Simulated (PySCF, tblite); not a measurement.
# C₄H₈: fragmentation of the cation

What do calculations give for the fragmentation of the cation of C₄H₈ (`C=CCC`)?

Programs: tblite 0.8.0 and PySCF 2.14.0, with routines of our own; each step states its level. All values are computed. Atoms count from 0.

**Measured values to compare with.**

From a printed reference work, data compilation, for the gas of C4H8: ionisation energy 9.59 ± 0.01 eV (adiabatic).

How close the calculation comes is told below.

## Step 1: The system as given

12 atoms, charge 0, multiplicity 1; geometry from: start built from the parent or by distance geometry.

## Step 2: Optimising the geometry with GFN2-xTB

Job settings and geometry (Å):

```
{"job": {"kind": "relax", "xc": "GFN2-xTB", "basis": "xTB"}, "charge": 0, "multiplicity": 1}
C      1.909700     0.291800     0.565300
C      0.656600     0.697300     0.178000
C     -0.241200    -0.142700    -0.642000
C     -1.542800    -0.458200     0.079800
H      2.295700    -0.669100     0.288400
H      2.509600     0.939200     1.171800
H      0.308300     1.671900     0.506000
H     -0.491400     0.438900    -1.547000
H      0.235400    -1.070700    -0.969100
H     -1.340200    -1.061000     1.007300
H     -2.212300    -1.066200    -0.545800
H     -2.084900     0.427500     0.399500
```

Run with:

```sh
OMP_NUM_THREADS=1 python redox_run.py task.json out
```

This one command runs all jobs of the session in turn.

Log:

```text
step      E/eV     max force
  0    -342.89621    3.286
  1    -342.95945    2.908
  2    -343.01728    0.347
  3    -343.02103    0.184
  4    -343.02453    0.139
  5    -343.02521    0.084
  6    -343.02581    0.077
  7    -343.02613    0.067
  8    -343.02645    0.046
  9    -343.02662    0.032
 10    -343.02676    0.031
 11    -343.02691    0.045
 12    -343.02706    0.044
 13    -343.02721    0.038
 14    -343.02737    0.046
 15    -343.02751    0.042
 16    -343.02762    0.032
 17    -343.02767    0.021
 18    -343.02771    0.020
 19    -343.02775    0.022
 20    -343.02779    0.026
 21    -343.02782    0.016
 22    -343.02784    0.012
 23    -343.02785    0.013
 24    -343.02787    0.020
 25    -343.02789    0.016
 26    -343.02790    0.007
```

Along the way:

```csv
step,energy from step 0 (eV),largest force (eV/Å)
0,0.0000,3.2857
1,-0.0632,2.9079
2,-0.1211,0.3467
3,-0.1248,0.1843
4,-0.1283,0.1385
5,-0.1290,0.0835
6,-0.1296,0.0767
7,-0.1299,0.0673
8,-0.1302,0.0463
9,-0.1304,0.0319
10,-0.1306,0.0310
11,-0.1307,0.0448
12,-0.1309,0.0437
13,-0.1310,0.0376
14,-0.1312,0.0462
15,-0.1313,0.0415
16,-0.1314,0.0318
17,-0.1315,0.0210
18,-0.1315,0.0202
19,-0.1315,0.0216
20,-0.1316,0.0258
21,-0.1316,0.0157
22,-0.1316,0.0121
23,-0.1316,0.0135
24,-0.1317,0.0205
25,-0.1317,0.0158
26,-0.1317,0.0067
```

Distances of close pairs at the start and the end, largest changes first:

```csv
bond,before (Å),after (Å),change (Å)
C0–C1,1.373,1.319,-0.054
C3–H9,1.125,1.088,-0.037
C1–C2,1.478,1.495,+0.018
C3–H10,1.100,1.088,-0.012
C2–H7,1.104,1.094,-0.010
C2–C3,1.521,1.529,+0.007
C0–H4,1.072,1.078,+0.006
C0–H5,1.071,1.077,+0.006
```

The final coordinates are the input of the step that follows.

## Step 3: Vibrational analysis with GFN2-xTB

Job settings and geometry (Å):

```
{"job": {"kind": "ir", "xc": "GFN2-xTB", "basis": "xTB"}, "charge": 0, "multiplicity": 1}
C      1.876900     0.301398     0.567712
C      0.671329     0.680903     0.189679
C     -0.250055    -0.138916    -0.656123
C     -1.540047    -0.467091     0.095492
H      2.290104    -0.648741     0.269685
H      2.505989     0.919606     1.185491
H      0.277696     1.639079     0.505251
H     -0.498332     0.422430    -1.561721
H      0.247693    -1.063544    -0.954344
H     -1.316582    -1.040987     0.992214
H     -2.209185    -1.051164    -0.532206
H     -2.053114     0.445656     0.390946
```

Log:

```text
mode    cm-1     km/mol
  1      81.7      0.09
  2     215.0      0.02
  3     313.5      0.60
  4     429.2      0.28
  5     639.6      1.43
  6     825.3      8.22
  7     893.9      9.55
  8     901.1      7.26
  9     980.5      6.23
 10    1023.5     13.47
 11    1069.1      0.74
 12    1086.9      2.91
 13    1181.4      0.63
 14    1244.0      0.64
 15    1281.8      2.46
 16    1325.3      0.03
 17    1409.8      0.67
 18    1419.3      1.79
 19    1480.3      0.32
 20    1501.4      2.46
 21    1505.7      2.24
 22    1723.0     12.72
 23    2950.3     40.32
 24    2985.7     26.72
 25    3031.2     36.99
 26    3032.9     49.24
 27    3038.0     26.54
 28    3050.5     59.04
 29    3096.1     27.80
 30    3121.9     62.24
ZPE 280.151  H(298)-E 296.700  G(298)-E 207.964 kJ/mol  S 297.62 J/(mol K)
```

The strongest bands and the atoms that carry them (share of the mass-weighted mode):

```csv
cm⁻¹,km/mol,atoms
2950,40.3,H7 91 %
2986,26.7,H8 90 %
3031,37.0,"H11 67 %, H10 17 %"
3033,49.2,"H10 51 %, H9 36 %"
3038,26.5,"H9 53 %, H10 26 %, H11 19 %"
3050,59.0,H6 88 %
3096,27.8,"H4 69 %, H5 26 %"
3122,62.2,"H5 66 %, H4 23 %"
```

## Step 4: Optimising the geometry at PBE0-D3(BJ)/def2-SVP

The job, as its differences from that of step 3:

```diff
@@ -1,2 +1,2 @@
-{"job": {"kind": "ir", "xc": "GFN2-xTB", "basis": "xTB"}, "charge": 0, "multiplicity": 1}
+{"job": {"xc": "PBE0", "basis": "def2-SVP", "d3": "d3bj", "grid": 1, "kind": "geom"}, "charge": 0, "multiplicity": 1}
 C      1.876900     0.301398     0.567712
```

Log:

```text
step   0  E = -156.91095532  max force = 0.011977
step   1  E = -156.91251112  max force = 0.002715
step   2  E = -156.91253004  max force = 0.000146
step   3  E = -156.91253002  max force = 0.000088
optimisation converged
```

Wall time 11 s (1 thread of Arm Neoverse V1, shared host).

Step by step:

```csv
step,energy from step 0 (eV),largest force component (eV/Å)
0,0.0000,0.6159
1,-0.0423,0.1396
2,-0.0429,0.0075
3,-0.0428,0.0045
```

Distances of close pairs at the start and the end, largest changes first:

```csv
bond,before (Å),after (Å),change (Å)
C0–H4,1.078,1.095,+0.017
C0–H5,1.077,1.093,+0.016
C1–H6,1.083,1.099,+0.016
C0–C1,1.319,1.334,+0.014
C3–H11,1.088,1.102,+0.014
C3–H9,1.088,1.101,+0.013
C3–H10,1.088,1.101,+0.013
C2–H7,1.094,1.105,+0.011
```

The end geometry:

```xyz
12

C     1.9082    0.3063    0.5698
C     0.6816    0.6737    0.1970
C    -0.2546   -0.1430   -0.6374
C    -1.5611   -0.4673    0.0812
H     2.3312   -0.6574    0.2662
H     2.5374    0.9521    1.1881
H     0.2983    1.6479    0.5305
H    -0.4839    0.4126   -1.5650
H     0.2478   -1.0732   -0.9505
H    -1.3746   -1.0602    0.9898
H    -2.2418   -1.0411   -0.5659
H    -2.0877    0.4506    0.3879
```

```csv
at the end point,value
point group (found at 0.08 Å tolerance),C1
"rotational constants (GHz, main isotopes)","22.713, 4.143, 4.050"
dipole moment (D),0.39
```

## Step 5: Geometry optimisation with GFN2-xTB

This step treats C4H8+ (doublet), labelled `[CH2][CH+]CC` (the label fixes atoms and charge, not where charge and spin sit).

Job settings and geometry (Å):

```
{"job": {"kind": "relax", "xc": "GFN2-xTB", "basis": "xTB"}, "charge": 1, "multiplicity": 2}
C      1.924500     0.300100     0.564600
C      0.670900     0.682300     0.174000
C     -0.237100    -0.150600    -0.634200
C     -1.563600    -0.452600     0.060600
H      2.328000    -0.661200     0.277500
H      2.526400     0.950300     1.179300
H      0.298700     1.653700     0.519500
H     -0.472400     0.421600    -1.560000
H      0.256900    -1.080000    -0.951700
H     -1.384000    -1.062900     0.995100
H     -2.248700    -1.045100    -0.572800
H     -2.096100     0.443900     0.387800
```

Log:

```text
step      E/eV     max force
  0    -328.88121    0.968
  1    -328.91212    0.537
  2    -328.93258    0.467
  3    -328.94105    0.346
  4    -328.94840    0.170
  5    -328.95098    0.149
  6    -328.95345    0.132
  7    -328.95585    0.139
  8    -328.95881    0.168
  9    -328.96277    0.177
 10    -328.96822    0.232
 11    -328.97470    0.286
 12    -328.98184    0.281
 13    -328.99058    0.301
 14    -329.00388    0.358
 15    -329.02149    0.457
 16    -329.03934    0.404
 17    -329.05250    0.234
 18    -329.05876    0.320
 19    -329.06308    0.168
 20    -329.06574    0.133
 21    -329.06971    0.217
 22    -329.07351    0.221
 23    -329.07775    0.151
 24    -329.08066    0.136
 25    -329.08276    0.123
 26    -329.08497    0.146
 27    -329.08753    0.149
 28    -329.08982    0.129
 29    -329.09167    0.108
 30    -329.09335    0.101
 31    -329.09529    0.134
 32    -329.09759    0.139
 33    -329.09964    0.118
 34    -329.10077    0.125
 35    -329.10202    0.124
 36    -329.10284    0.090
 37    -329.10406    0.055
 38    -329.10450    0.065
 39    -329.10521    0.072
 40    -329.10566    0.059
 41    -329.10603    0.044
 42    -329.10627    0.041
 43    -329.10655    0.039
 44    -329.10683    0.038
 45    -329.10708    0.037
 46    -329.10727    0.039
 47    -329.10744    0.038
 48    -329.10764    0.034
 49    -329.10780    0.032
 50    -329.10791    0.029
 51    -329.10798    0.021
 52    -329.10805    0.024
 53    -329.10813    0.023
 54    -329.10820    0.029
 55    -329.10828    0.033
 56    -329.10837    0.031
 57    -329.10850    0.030
 58    -329.10865    0.029
 59    -329.10878    0.030
 60    -329.10890    0.040
 61    -329.10903    0.051
 62    -329.10920    0.053
 63    -329.10936    0.037
 64    -329.10946    0.025
 65    -329.10953    0.032
 66    -329.10960    0.033
 67    -329.10968    0.032
 68    -329.10977    0.024
 69    -329.10983    0.018
 70    -329.10987    0.017
 71    -329.10990    0.016
 72    -329.10993    0.016
 73    -329.10996    0.013
 74    -329.10998    0.010
```

Step by step: (not every step is listed)

```csv
step,energy from step 0 (eV),largest force (eV/Å)
0,0.0000,0.9683
1,-0.0309,0.5368
2,-0.0514,0.4674
3,-0.0598,0.3465
4,-0.0672,0.1697
5,-0.0698,0.1486
6,-0.0722,0.1322
7,-0.0746,0.1388
8,-0.0776,0.1684
14,-0.1227,0.3579
20,-0.1845,0.1331
26,-0.2038,0.1465
32,-0.2164,0.1392
38,-0.2233,0.0645
44,-0.2256,0.0384
50,-0.2267,0.0288
56,-0.2272,0.0314
62,-0.2280,0.0529
68,-0.2286,0.0239
69,-0.2286,0.0177
70,-0.2287,0.0174
71,-0.2287,0.0158
72,-0.2287,0.0161
73,-0.2287,0.0127
74,-0.2288,0.0097
```

Distances of close pairs at the start and the end, largest changes first:

```csv
bond,before (Å),after (Å),change (Å)
C3–H9,1.130,1.097,-0.033
C2–C3,1.528,1.497,-0.031
C3–H10,1.105,1.089,-0.016
C0–C1,1.368,1.354,-0.013
C1–H6,1.096,1.085,-0.011
C1–C2,1.474,1.467,-0.006
C2–H8,1.099,1.103,+0.003
C0–H5,1.078,1.081,+0.002
```

The next job starts from the end point, and lists it.

## Step 6: Infrared spectrum with GFN2-xTB

Job settings and geometry (Å):

```
{"job": {"kind": "ir", "xc": "GFN2-xTB", "basis": "xTB"}, "charge": 1, "multiplicity": 2}
C      2.004562     0.477239     0.349401
C      0.653164     0.535920     0.416628
C     -0.219314    -0.337664    -0.376038
C     -1.676844    -0.354637    -0.036222
H      2.519893    -0.091592    -0.412396
H      2.629661     0.984304     1.070326
H      0.176750     1.241205     1.089946
H     -0.091354     0.030168    -1.418027
H      0.189674    -1.357273    -0.470248
H     -1.856420    -0.899309     0.899211
H     -2.252555    -0.877120    -0.799171
H     -2.073799     0.648299     0.126167
```

Log:

```text
mode    cm-1     km/mol
  1      91.0      2.63
  2     175.8      8.19
  3     271.8     13.79
  4     418.2     87.40
  5     441.4     27.98
  6     547.5     98.53
  7     817.3     47.52
  8     869.4      6.43
  9     906.0     27.97
 10     950.6      3.06
 11     964.9     40.32
 12     989.2     26.87
 13    1115.8     30.44
 14    1139.3     35.89
 15    1203.0     26.76
 16    1234.6     22.01
 17    1279.1    103.46
 18    1337.0    142.14
 19    1348.3    226.43
 20    1364.8     33.50
 21    1413.7      6.72
 22    1499.7     29.24
 23    2722.6     62.00
 24    2866.7     11.18
 25    2916.6     73.83
 26    3007.3     64.30
 27    3031.3     22.13
 28    3033.0      2.88
 29    3063.8     68.48
 30    3096.4     25.03
ZPE 263.874  H(298)-E 281.672  G(298)-E 189.301 kJ/mol  S 309.81 J/(mol K)
```

Which atoms move in the most intense modes:

```csv
cm⁻¹,km/mol,atoms
418,87.4,"H5 44 %, H4 28 %, C1 11 %"
548,98.5,"H7 33 %, C2 21 %, H8 12 %"
1279,103.5,"C2 22 %, H8 20 %, H4 12 %"
1337,142.1,"H10 19 %, H9 18 %, H4 16 %, H5 16 %"
1348,226.4,"H11 38 %, H9 27 %, H10 16 %, C3 11 %"
2917,73.8,H9 90 %
3007,64.3,H11 86 %
3064,68.5,"H4 56 %, H5 38 %"
```

## Step 7: Geometry optimisation at PBE0-D3(BJ)/def2-SVP

This step treats C4H8+ (doublet), labelled `[CH2][CH+]CC` (the label fixes atoms and charge, not where charge and spin sit).

The job, as its differences from that of step 6:

```diff
@@ -1,2 +1,2 @@
-{"job": {"kind": "ir", "xc": "GFN2-xTB", "basis": "xTB"}, "charge": 1, "multiplicity": 2}
+{"job": {"xc": "PBE0", "basis": "def2-SVP", "d3": "d3bj", "grid": 1, "kind": "geom"}, "charge": 1, "multiplicity": 2}
 C      2.004562     0.477239     0.349401
```

Log:

```text
step   0  E = -156.56601295  max force = 0.046449
step   1  E = -156.57018474  max force = 0.007521
step   2  E = -156.57053218  max force = 0.003111
step   3  E = -156.57078981  max force = 0.003394
step   4  E = -156.57099336  max force = 0.002202
step   5  E = -156.57104289  max force = 0.000819
step   6  E = -156.57106255  max force = 0.000426
step   7  E = -156.57106758  max force = 0.000168
optimisation converged
```

It took 32 s on 1 thread of Arm Neoverse V1, shared host.

Relaxation path:

```csv
step,energy from step 0 (eV),largest force component (eV/Å)
0,0.0000,2.3885
1,-0.1135,0.3867
2,-0.1230,0.1600
3,-0.1300,0.1745
4,-0.1355,0.1132
5,-0.1369,0.0421
6,-0.1374,0.0219
7,-0.1375,0.0086
```

Close pairs (by a distance rule), those that changed most:

```csv
bond,before (Å),after (Å),change (Å)
C0–C1,1.354,1.405,+0.050
C2–H7,1.112,1.141,+0.029
C1–C2,1.467,1.445,-0.022
C2–C3,1.497,1.514,+0.017
C0–H4,1.081,1.097,+0.015
C0–H5,1.081,1.096,+0.015
C1–H6,1.085,1.100,+0.015
C3–H11,1.091,1.099,+0.009
```

Final coordinates:

```
C     2.0439    0.4276    0.3595
C     0.6455    0.5584    0.3503
C    -0.2409   -0.3120   -0.3880
C    -1.6881   -0.4300    0.0412
H     2.5498   -0.2872   -0.3008
H     2.6577    1.0290    1.0393
H     0.2034    1.4052    0.8964
H    -0.2046    0.2904   -1.3568
H     0.2351   -1.2633   -0.6833
H    -1.7558   -1.0700    0.9357
H    -2.2837   -0.9023   -0.7504
H    -2.1332    0.5466    0.2800
```

```csv
at the end point,value
point group (found at 0.08 Å tolerance),C1
"rotational constants (GHz, main isotopes)","29.618, 3.907, 3.664"
⟨S²⟩,0.754
```

## Step 8: Single point (C4H8): wB97X-D3(BJ)/def2-TZVP

Geometry: PBE0-D3(BJ)/def2-SVP.

Job settings and geometry (Å):

```
{"job": {"kind": "sp", "xc": "wB97X", "basis": "def2-TZVP", "d3": "d3bj", "grid": 2}, "charge": 0, "multiplicity": 1}
C      1.908208     0.306255     0.569846
C      0.681643     0.673670     0.197004
C     -0.254575    -0.143018    -0.637406
C     -1.561070    -0.467267     0.081165
H      2.331198    -0.657360     0.266179
H      2.537376     0.952073     1.188056
H      0.298315     1.647858     0.530477
H     -0.483872     0.412614    -1.565016
H      0.247847    -1.073200    -0.950490
H     -1.374619    -1.060239     0.989758
H     -2.241774    -1.041086    -0.565887
H     -2.087655     0.450614     0.387944
```

Log:

```text
coarse grid: 9304 points
cycle   1  E = -157.3648693543  dE =  3.226e-01  |g| = 2.072e-01  |ddm| = 2.266e+00
cycle   2  E = -157.3760313398  dE = -1.116e-02  |g| = 9.590e-02  |ddm| = 2.414e-01
cycle   3  E = -157.3781873458  dE = -2.156e-03  |g| = 2.851e-02  |ddm| = 8.849e-02
cycle   4  E = -157.3784146661  dE = -2.273e-04  |g| = 7.433e-03  |ddm| = 3.350e-02
cycle   5  E = -157.3784277034  dE = -1.304e-05  |g| = 2.460e-03  |ddm| = 6.686e-03
cycle   6  E = -157.3784295821  dE = -1.879e-06  |g| = 3.473e-04  |ddm| = 3.403e-03
final grid: 87808 points
cycle   7  E = -157.3653664311  dE = -3.421e-05  |g| = 2.461e-03  |ddm| = 2.797e-02
cycle   8  E = -157.3653674253  dE = -9.942e-07  |g| = 1.532e-03  |ddm| = 3.928e-03
cycle   9  E = -157.3653679708  dE = -5.455e-07  |g| = 2.287e-04  |ddm| = 1.056e-03
cycle  10  E = -157.3653679834  dE = -1.264e-08  |g| = 1.308e-04  |ddm| = 4.215e-04
cycle  11  E = -157.3653679875  dE = -4.096e-09  |g| = 1.658e-05  |ddm| = 1.087e-04
converged SCF energy = -157.3653679875
```

Run time: 6.1 s. Hardware: 1 thread of Arm Neoverse V1, shared host; peak memory 0.63 GiB.

## Step 9: Single point (C₄H₈+ (doublet)): wB97X-D3(BJ)/def2-TZVP

Geometry: PBE0-D3(BJ)/def2-SVP, that of another charge or spin state.

The job, as its differences from that of step 8:

```diff
@@ -1,2 +1,2 @@
-{"job": {"kind": "sp", "xc": "wB97X", "basis": "def2-TZVP", "d3": "d3bj", "grid": 2}, "charge": 0, "multiplicity": 1}
+{"job": {"kind": "sp", "xc": "wB97X", "basis": "def2-TZVP", "d3": "d3bj", "grid": 2}, "charge": 1, "multiplicity": 2}
 C      1.908208     0.306255     0.569846
```

Log:

```text
final grid: 87808 points
cycle   1  E = -156.9911308861  dE = -3.318e-02  |g| = 1.854e-01  |ddm| = 3.826e-01
cycle   2  E = -157.0008460211  dE = -9.715e-03  |g| = 1.231e-01  |ddm| = 1.916e-01
cycle   3  E = -157.0082755356  dE = -7.430e-03  |g| = 1.086e-02  |ddm| = 7.792e-02
cycle   4  E = -157.0083840817  dE = -1.085e-04  |g| = 5.280e-03  |ddm| = 1.134e-02
cycle   5  E = -157.0084352206  dE = -5.114e-05  |g| = 1.829e-03  |ddm| = 1.021e-02
cycle   6  E = -157.0084476360  dE = -1.242e-05  |g| = 9.122e-04  |ddm| = 4.347e-03
cycle   7  E = -157.0084503567  dE = -2.721e-06  |g| = 4.036e-04  |ddm| = 2.158e-03
cycle   8  E = -157.0084509509  dE = -5.942e-07  |g| = 1.747e-04  |ddm| = 1.127e-03
cycle   9  E = -157.0084510552  dE = -1.044e-07  |g| = 6.709e-05  |ddm| = 4.267e-04
cycle  10  E = -157.0084510812  dE = -2.599e-08  |g| = 2.809e-05  |ddm| = 2.576e-04
cycle  11  E = -157.0084510845  dE = -3.311e-09  |g| = 1.475e-05  |ddm| = 8.011e-05
converged SCF energy = -157.0084510845
```

Run time: 13 s. Hardware: 1 thread of Arm Neoverse V1, shared host; peak memory 0.66 GiB.

## Step 10: Single point (C4H8): wB97X-D3(BJ)/def2-TZVP

Geometry: PBE0-D3(BJ)/def2-SVP, that of another charge or spin state.

Job settings and geometry (Å):

```
{"job": {"kind": "sp", "xc": "wB97X", "basis": "def2-TZVP", "d3": "d3bj", "grid": 2}, "charge": 0, "multiplicity": 1}
C      2.043884     0.427605     0.359531
C      0.645515     0.558409     0.350331
C     -0.240940    -0.312024    -0.387955
C     -1.688066    -0.429969     0.041153
H      2.549784    -0.287187    -0.300845
H      2.657684     1.029014     1.039298
H      0.203449     1.405167     0.896366
H     -0.204650     0.290389    -1.356814
H      0.235130    -1.263276    -0.683339
H     -1.755764    -1.069976     0.935685
H     -2.283679    -0.902310    -0.750419
H     -2.133152     0.546618     0.280039
```

Log:

```text
coarse grid: 9304 points
cycle   1  E = -157.3443960049  dE =  3.020e-01  |g| = 2.059e-01  |ddm| = 2.270e+00
cycle   2  E = -157.3553630247  dE = -1.097e-02  |g| = 1.120e-01  |ddm| = 2.892e-01
cycle   3  E = -157.3580934587  dE = -2.730e-03  |g| = 4.015e-02  |ddm| = 9.631e-02
cycle   4  E = -157.3584913617  dE = -3.979e-04  |g| = 1.527e-02  |ddm| = 4.458e-02
cycle   5  E = -157.3585503838  dE = -5.902e-05  |g| = 1.786e-03  |ddm| = 1.187e-02
cycle   6  E = -157.3585523645  dE = -1.981e-06  |g| = 5.244e-04  |ddm| = 5.151e-03
final grid: 87808 points
cycle   7  E = -157.3448878025  dE = -3.531e-05  |g| = 2.374e-03  |ddm| = 3.018e-02
cycle   8  E = -157.3448887432  dE = -9.407e-07  |g| = 1.462e-03  |ddm| = 3.666e-03
cycle   9  E = -157.3448892359  dE = -4.927e-07  |g| = 2.662e-04  |ddm| = 1.007e-03
cycle  10  E = -157.3448892517  dE = -1.579e-08  |g| = 1.669e-04  |ddm| = 3.613e-04
cycle  11  E = -157.3448892584  dE = -6.651e-09  |g| = 1.591e-05  |ddm| = 1.190e-04
converged SCF energy = -157.3448892584
```

It took 5.6 s on 1 thread of Arm Neoverse V1, shared host; peak memory 0.61 GiB.

## Step 11: Single point (C₄H₈+ (doublet), [CH2][CH+]CC): wB97X-D3(BJ)/def2-TZVP

Geometry: PBE0-D3(BJ)/def2-SVP.

The job, as its differences from that of step 10:

```diff
@@ -1,2 +1,2 @@
-{"job": {"kind": "sp", "xc": "wB97X", "basis": "def2-TZVP", "d3": "d3bj", "grid": 2}, "charge": 0, "multiplicity": 1}
+{"job": {"kind": "sp", "xc": "wB97X", "basis": "def2-TZVP", "d3": "d3bj", "grid": 2}, "charge": 1, "multiplicity": 2}
 C      2.043884     0.427605     0.359531
```

Log:

```text
final grid: 87808 points
cycle   1  E = -157.0028754448  dE = -3.114e-02  |g| = 1.683e-01  |ddm| = 3.914e-01
cycle   2  E = -157.0114402002  dE = -8.565e-03  |g| = 1.085e-01  |ddm| = 1.778e-01
cycle   3  E = -157.0173144799  dE = -5.874e-03  |g| = 9.837e-03  |ddm| = 7.092e-02
cycle   4  E = -157.0174327228  dE = -1.182e-04  |g| = 5.646e-03  |ddm| = 1.193e-02
cycle   5  E = -157.0174974420  dE = -6.472e-05  |g| = 1.853e-03  |ddm| = 1.128e-02
cycle   6  E = -157.0175113110  dE = -1.387e-05  |g| = 8.363e-04  |ddm| = 5.272e-03
cycle   7  E = -157.0175131184  dE = -1.807e-06  |g| = 2.733e-04  |ddm| = 2.159e-03
cycle   8  E = -157.0175133171  dE = -1.987e-07  |g| = 1.265e-04  |ddm| = 6.428e-04
cycle   9  E = -157.0175133510  dE = -3.396e-08  |g| = 4.840e-05  |ddm| = 2.354e-04
cycle  10  E = -157.0175133595  dE = -8.486e-09  |g| = 2.011e-05  |ddm| = 1.380e-04
converged SCF energy = -157.0175133595
```

Wall time 11 s (1 thread of Arm Neoverse V1, shared host); peak memory 0.67 GiB.

[end of part 1 of 4]
